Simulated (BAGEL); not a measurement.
# MRCI(6,6)/6-31G(d) (density fitting with qzvpp-jkfit, spherical functions) run of CH2 (SMILES [CH2])

Aim: the vertical triplet–singlet gap of CH2 at MRCI(6,6)/6-31G* (density fitting with qzvpp-jkfit, spherical functions), from 2 runs. 

The calculation is run with BAGEL 1.2.2.

18 further runs of the same task are left out: 2 that didn't finish, 16 set aside as unsound or not needed.

**Experimental background.**

Methylene has a triplet ground state, ³B₁, and a low-lying singlet, ¹A₁, which must be kept apart in any comparison. Compiled gas-phase enthalpies of formation are 392.9 kJ/mol at 0 K and 392 kJ/mol at 298 K [2], with a further standard value of 390.4 kJ/mol [3]. They fit the triplet, since the singlet lies roughly 40 kJ/mol higher. An old compiled value, 92.25 ± 1 kcal/mol at 0 K [1], is about 7 kJ/mol below the other 0 K value, a gap wider than its own uncertainty, and is doubtful. In a calculation that goes through atomisation, zero-point motion matters most: it makes the 0 K atomisation energy roughly 45 kJ/mol smaller than the static one. ZEKE photoelectron spectroscopy of the gas-phase radical gives an adiabatic ionisation energy of 10.3864 ± 0.0004 eV from the triplet ground state [5]. A compiled first ionisation energy of 10.396 eV [6] is higher by about 0.01 eV, far more than the ZEKE uncertainty. The compiled electron affinity is 0.652 ± 0.006 eV [4].

The compiled C–H length in the triplet is 1.078 Å [9] or, in an older value, 1.08 Å [8]; another compilation gives 1.085 Å for methylene without naming the state [7], which is somewhat too long for the triplet and should not be preferred. In the singlet the bond is longer, 1.111 Å [9]. The H–C–H angle separates the two states far more clearly. A spectroscopic value of 136° [10] fits the triplet, though it is an older figure and later work gives about 134°. For the singlet the compiled angles are 102.4° [8] and 103.2° [11]; the second is an old value, and later work supports the first. The triplet bends easily towards linearity, so vibrational averaging opens its angle beyond the equilibrium one. These compiled geometries serve to identify the state rather than as fine tests of a method.

Sources

[1] a printed reference work, on enthalpies of formation of small gas molecules
[2] a printed reference work, on gas-phase heats of formation of small molecules
[3] a printed reference work, on standard thermodynamic properties of chemical substances
[4] a printed reference work, on electron affinities of molecules and radicals
[5] a printed reference work, on photoelectron spectroscopy and thermochemistry of reactive organic molecules
[6] a printed reference work, on gas-phase proton affinities and ionisation energies
[7] a printed reference work, on fitting interatomic potentials for hydrocarbons
[8] a printed reference work, on diatomics-in-molecules potential energy surfaces of small hydrides
[9] a printed reference work, on equilibrium geometries of small main-group molecules
[10] a printed reference work, on molecular orbital theory and small molecule structures
[11] a printed reference work, on semiempirical molecular orbital calculations of molecular geometries

The runs below aren't set against these values.

**1. Starting point**

CH2 has 3 atoms, charge 0, and is taken as a triplet. As SMILES, `[CH2]`. The coordinates come from a GFN2-xTB relaxation.

Bond lengths: C1–H2 1.062 Å, C1–H3 1.062 Å. Angles: H2–C1–H3 135.1°.

**2. The energy at MRCI(6,6)/6-31G(d) (density fitting with qzvpp-jkfit, spherical functions)**

The input, mrci.json:

```json
{ "bagel": [

{
  "title": "molecule",
  "basis": "6-31gs.json",
  "df_basis": "qzvpp-jkfit",
  "angstrom": "true",
  "geometry": [
    { "atom": "C", "xyz": [       0.161210,      -0.206190,       0.067950 ] },
    { "atom": "H", "xyz": [       0.548430,       0.731710,       0.380840 ] },
    { "atom": "H", "xyz": [      -0.709640,      -0.525520,      -0.448790 ] }
  ]
},

{
  "title": "hf"
},

{
  "title": "casscf",
  "nstate": 1,
  "nact": 6,
  "nclosed": 1,
  "nspin": 2,
  "maxiter": 200,
  "natocc": "true"
},

{
  "title": "print",
  "file": "orbitals.molden",
  "orbitals": "true"
},

{
  "title": "smith",
  "method": "mrci",
  "ncore": 1
}

]}
```

The basis set 6-31G* is read from a file made from the Basis Set Exchange's data (not shown).

Launch:

```bash
$ BAGEL_NUM_THREADS=1 BAGEL mrci.json > mrci.out
```

Output:

```text
* using 1 threads per process

  ===============================================================
  ===============================================================

  *** Geometry ***

  { "atom" : "C", "xyz" : [      0.304643,     -0.389643,      0.128407 ] },
  { "atom" : "H", "xyz" : [      1.036382,      1.382732,      0.719683 ] },
  { "atom" : "H", "xyz" : [     -1.341025,     -0.993089,     -0.848090 ] },

  Number of auxiliary basis functions:      111

  Since a DF basis is specified, we compute 2- and 3-index integrals:
    o Being stored without compression. Storage requirement is 0.000 GB

  Number of basis functions:       18
  Number of electrons      :        8

    * METHOD: MOLECULE                             0.01

  *** RHF ***

  === Nuclear Repulsion ===
     6.2501271128

      * DIIS with orbital gradients will be used.

  === RHF iteration (6-31gs.json) ===
      0        -38.83500623          0.02209780           0.00
      1        -38.84848574          0.00441628           0.00
      2        -38.84935535          0.00087031           0.00
      3        -38.84941903          0.00024294           0.00
      4        -38.84942866          0.00009011           0.00
      5        -38.84943012          0.00001192           0.00
      6        -38.84943013          0.00000099           0.00
      7        -38.84943013          0.00000025           0.00
      8        -38.84943013          0.00000004           0.00
      9        -38.84943013          0.00000000           0.00
    * SCF iteration converged.

    * Permanent dipole moment:
           (    0.423890,    -0.542082,     0.178678) a.u.

    * METHOD: HF                                   0.03

  ---------------------------
      CASSCF calculation
  ---------------------------

    * nstate   :      1
    * nclosed  :      1
    * nact     :      6
    * nvirt    :     11
  === CASSCF iteration (6-31gs.json) ===

    * Using the second-order algorithm

      0  0       -38.90046708     3.77e-02      0.00

      1  0       -38.94181406     8.62e-03      0.01

      2  0       -38.95372339     1.08e-03      0.01

      3  0       -38.95400538     2.37e-04      0.01

      4  0       -38.95401236     5.73e-05      0.01

      5  0       -38.95401267     1.47e-05      0.01

      6  0       -38.95401269     4.17e-06      0.01

      7  0       -38.95401269     1.31e-06      0.01

      8  0       -38.95401269     4.36e-07      0.01

      9  0       -38.95401269     1.48e-07      0.01

     10  0       -38.95401269     5.01e-08      0.01

     11  0       -38.95401269     1.69e-08      0.01

     12  0       -38.95401269     5.70e-09      0.01

    * Second-order optimization converged. *

     guess   0:   closed 11....               open ..11..

  === FCI iteration ===

      0  0       -38.91500053     1.74e-02      0.00
      1  0       -38.95278437     3.26e-03      0.00
      2  0       -38.95396797     5.99e-04      0.00
      3  0       -38.95401046     1.35e-04      0.00
      4  0       -38.95401261     2.73e-05      0.00
      5  0       -38.95401269     5.42e-06      0.00
      6  0       -38.95401269     8.70e-07      0.00
      7  0       -38.95401269     1.31e-07      0.00
      8  0       -38.95401269     1.71e-08      0.00
      9  0       -38.95401269     2.73e-09      0.00
     10  0       -38.95401269     4.35e-10      0.00
     11  0 *     -38.95401269     8.18e-11      0.00

     * ci vector, state   0, <S^2> = 2.0000
       22aa..    -0.9875532849
       2.aa.2     0.0560171046
       a2baa.     0.0529549490
       2.aa2.     0.0517392019
       .2aa2.     0.0504908658

    * METHOD: CASSCF                               0.09

    * METHOD: PRINT                                0.00

  === SMITH program ===

    * freezing 1 orbital
    * XMS rotation is only appropriate for CASPT2, and will not be used with mrci

    * Approximate memory requirement for SMITH calulation per MPI process:
      o Storage requirement for T-amplitude, lambda, and residual is 0.00 GB
      o Storage requirement for MO integrals is 0.00 GB
    * Calculating and saving rdm4

    * Zeroth order energy : state  0       -3.0548863423

      ---- iteration ----

        0   0   -39.01788714     0.01250483      1.07
        1   0   -39.01947785     0.00257734      1.04
        2   0   -39.01954921     0.00053147      1.07
        3   0   -39.01955247     0.00011813      1.06
        4   0   -39.01955264     0.00002729      1.04
        5   0   -39.01955265     0.00000808      1.05
        6   0   -39.01955265     0.00000191      1.07
        7   0   -39.01955265     0.00000048      1.07

      -------------------

        0   0   -39.02118099     0.00000000      0.00

    * METHOD: SMITH                                8.62

  ===============================================================
```

Run time: 9 s. Hardware: 1 thread of Arm Neoverse V1, shared host; peak memory 0.1 GiB.

**3. The singlet, same level**

mrci.json: that of step 2 with these lines changed.

```diff
@@ -6,3 +6,3 @@
   "df_basis": "qzvpp-jkfit",
-  "angstrom": "true",
+  "angstrom": true,
   "geometry": [
@@ -23,5 +23,4 @@
   "nclosed": 1,
-  "nspin": 2,
   "maxiter": 200,
-  "natocc": "true"
+  "natocc": true
 },
@@ -31,3 +30,3 @@
   "file": "orbitals.molden",
-  "orbitals": "true"
+  "orbitals": true
 },
```

The basis set 6-31G* is read from a file made from the Basis Set Exchange's data (not shown).

Launch:

```bash
$ BAGEL_NUM_THREADS=1 BAGEL mrci.json > mrci.out
```

Output:

```text
* using 1 threads per process

  ===============================================================
  ===============================================================

  *** Geometry ***

  { "atom" : "C", "xyz" : [      0.304643,     -0.389643,      0.128407 ] },
  { "atom" : "H", "xyz" : [      1.036382,      1.382732,      0.719683 ] },
  { "atom" : "H", "xyz" : [     -1.341025,     -0.993089,     -0.848090 ] },

  Number of auxiliary basis functions:      111

  Since a DF basis is specified, we compute 2- and 3-index integrals:
    o Being stored without compression. Storage requirement is 0.000 GB

  Number of basis functions:       18
  Number of electrons      :        8

    * METHOD: MOLECULE                             0.01

  *** RHF ***

  === Nuclear Repulsion ===
     6.2501271128

      * DIIS with orbital gradients will be used.

  === RHF iteration (6-31gs.json) ===
      0        -38.83500623          0.02209780           0.00
      1        -38.84848574          0.00441628           0.00
      2        -38.84935535          0.00087031           0.00
      3        -38.84941903          0.00024294           0.00
      4        -38.84942866          0.00009011           0.00
      5        -38.84943012          0.00001192           0.00
      6        -38.84943013          0.00000099           0.00
      7        -38.84943013          0.00000025           0.00
      8        -38.84943013          0.00000004           0.00
      9        -38.84943013          0.00000000           0.00
    * SCF iteration converged.

    * Permanent dipole moment:
           (    0.423890,    -0.542082,     0.178678) a.u.

    * METHOD: HF                                   0.03

  ---------------------------
      CASSCF calculation
  ---------------------------

    * nstate   :      1
    * nclosed  :      1
    * nact     :      6
    * nvirt    :     11
  === CASSCF iteration (6-31gs.json) ===

    * Using the second-order algorithm

      0  0       -38.83456151     3.31e-02      0.00

      1  0       -38.86954163     7.75e-03      0.01

      2  0       -38.88453481     4.56e-02      0.07

      3  0       -38.90397864     2.20e-03      0.07

      4  0       -38.90472497     8.22e-04      0.01

      5  0       -38.90484181     4.07e-04      0.01

      6  0       -38.90486774     2.06e-04      0.01

      7  0       -38.90487390     1.07e-04      0.01

      8  0       -38.90487543     5.59e-05      0.01

      9  0       -38.90487582     2.95e-05      0.01

     10  0       -38.90487593     1.56e-05      0.01

     11  0       -38.90487595     8.24e-06      0.01

     12  0       -38.90487596     4.35e-06      0.01

     13  0       -38.90487596     2.29e-06      0.01

     14  0       -38.90487596     1.21e-06      0.01

     15  0       -38.90487596     6.35e-07      0.01

     16  0       -38.90487596     3.33e-07      0.01

     17  0       -38.90487596     1.75e-07      0.01

     18  0       -38.90487596     9.19e-08      0.01

     19  0       -38.90487596     4.82e-08      0.01

     20  0       -38.90487596     2.53e-08      0.01

     21  0       -38.90487596     1.32e-08      0.01

     22  0       -38.90487596     6.94e-09      0.01

    * Second-order optimization converged. *

     guess   0:   closed 111...               open ......

  === FCI iteration ===

      0  0       -38.84825479     1.44e-02      0.00
      1  0       -38.89791173     5.51e-03      0.00
      2  0       -38.90434206     1.34e-03      0.00
      3  0       -38.90481452     4.29e-04      0.00
      4  0       -38.90487249     1.30e-04      0.00
      5  0       -38.90487579     2.75e-05      0.00
      6  0       -38.90487596     5.34e-06      0.00
      7  0       -38.90487596     8.81e-07      0.00
      8  0       -38.90487596     1.65e-07      0.00
      9  0       -38.90487596     2.81e-08      0.00
     10  0       -38.90487596     3.94e-09      0.00
     11  0       -38.90487596     6.86e-10      0.00
     12  0       -38.90487596     1.21e-10      0.00
     13  0 *     -38.90487596     3.70e-11      0.00

     * ci vector, state   0, <S^2> = -0.0000
       222...    -0.9552480270
       22.2..     0.2610877146
       2.2.2.     0.0544625192
       .22..2     0.0525625762

    * METHOD: CASSCF                               0.30

    * METHOD: PRINT                                0.00

  === SMITH program ===

    * freezing 1 orbital
    * XMS rotation is only appropriate for CASPT2, and will not be used with mrci

    * Approximate memory requirement for SMITH calulation per MPI process:
      o Storage requirement for T-amplitude, lambda, and residual is 0.00 GB
      o Storage requirement for MO integrals is 0.00 GB
    * Calculating and saving rdm4

    * Zeroth order energy : state  0       -3.4542059671

      ---- iteration ----

        0   0   -38.97051990     0.01774388      1.09
        1   0   -38.97243775     0.00314053      1.06
        2   0   -38.97252521     0.00067026      1.10
        3   0   -38.97252950     0.00014507      1.19
        4   0   -38.97252972     0.00003620      1.15
        5   0   -38.97252973     0.00000922      1.06
        6   0   -38.97252973     0.00000248      1.05
        7   0   -38.97252973     0.00000062      1.06

      -------------------

        0   0   -38.97430508     0.00000000      0.00

    * METHOD: SMITH                                8.90

  ===============================================================
```

Run time: 9.6 s. Hardware: 1 thread of Arm Neoverse V1, shared host; peak memory 0.1 GiB.

**4. What came out**

Level: MRCI(6,6)/6-31G* (density fitting with qzvpp-jkfit, spherical functions), 1 core orbital frozen.

```
                                        quantity         value
                           triplet: total energy  -39.01955 Eh
                           singlet: total energy  -38.97253 Eh
vertical energy of the singlet above the triplet      1.280 eV
```

At this shape the singlet lies 1.28 eV (30 kcal/mol) above the triplet. With the Davidson correction the energy (triplet) is -39.02118 Eh. With the Davidson correction the energy (singlet) is -38.97431 Eh.
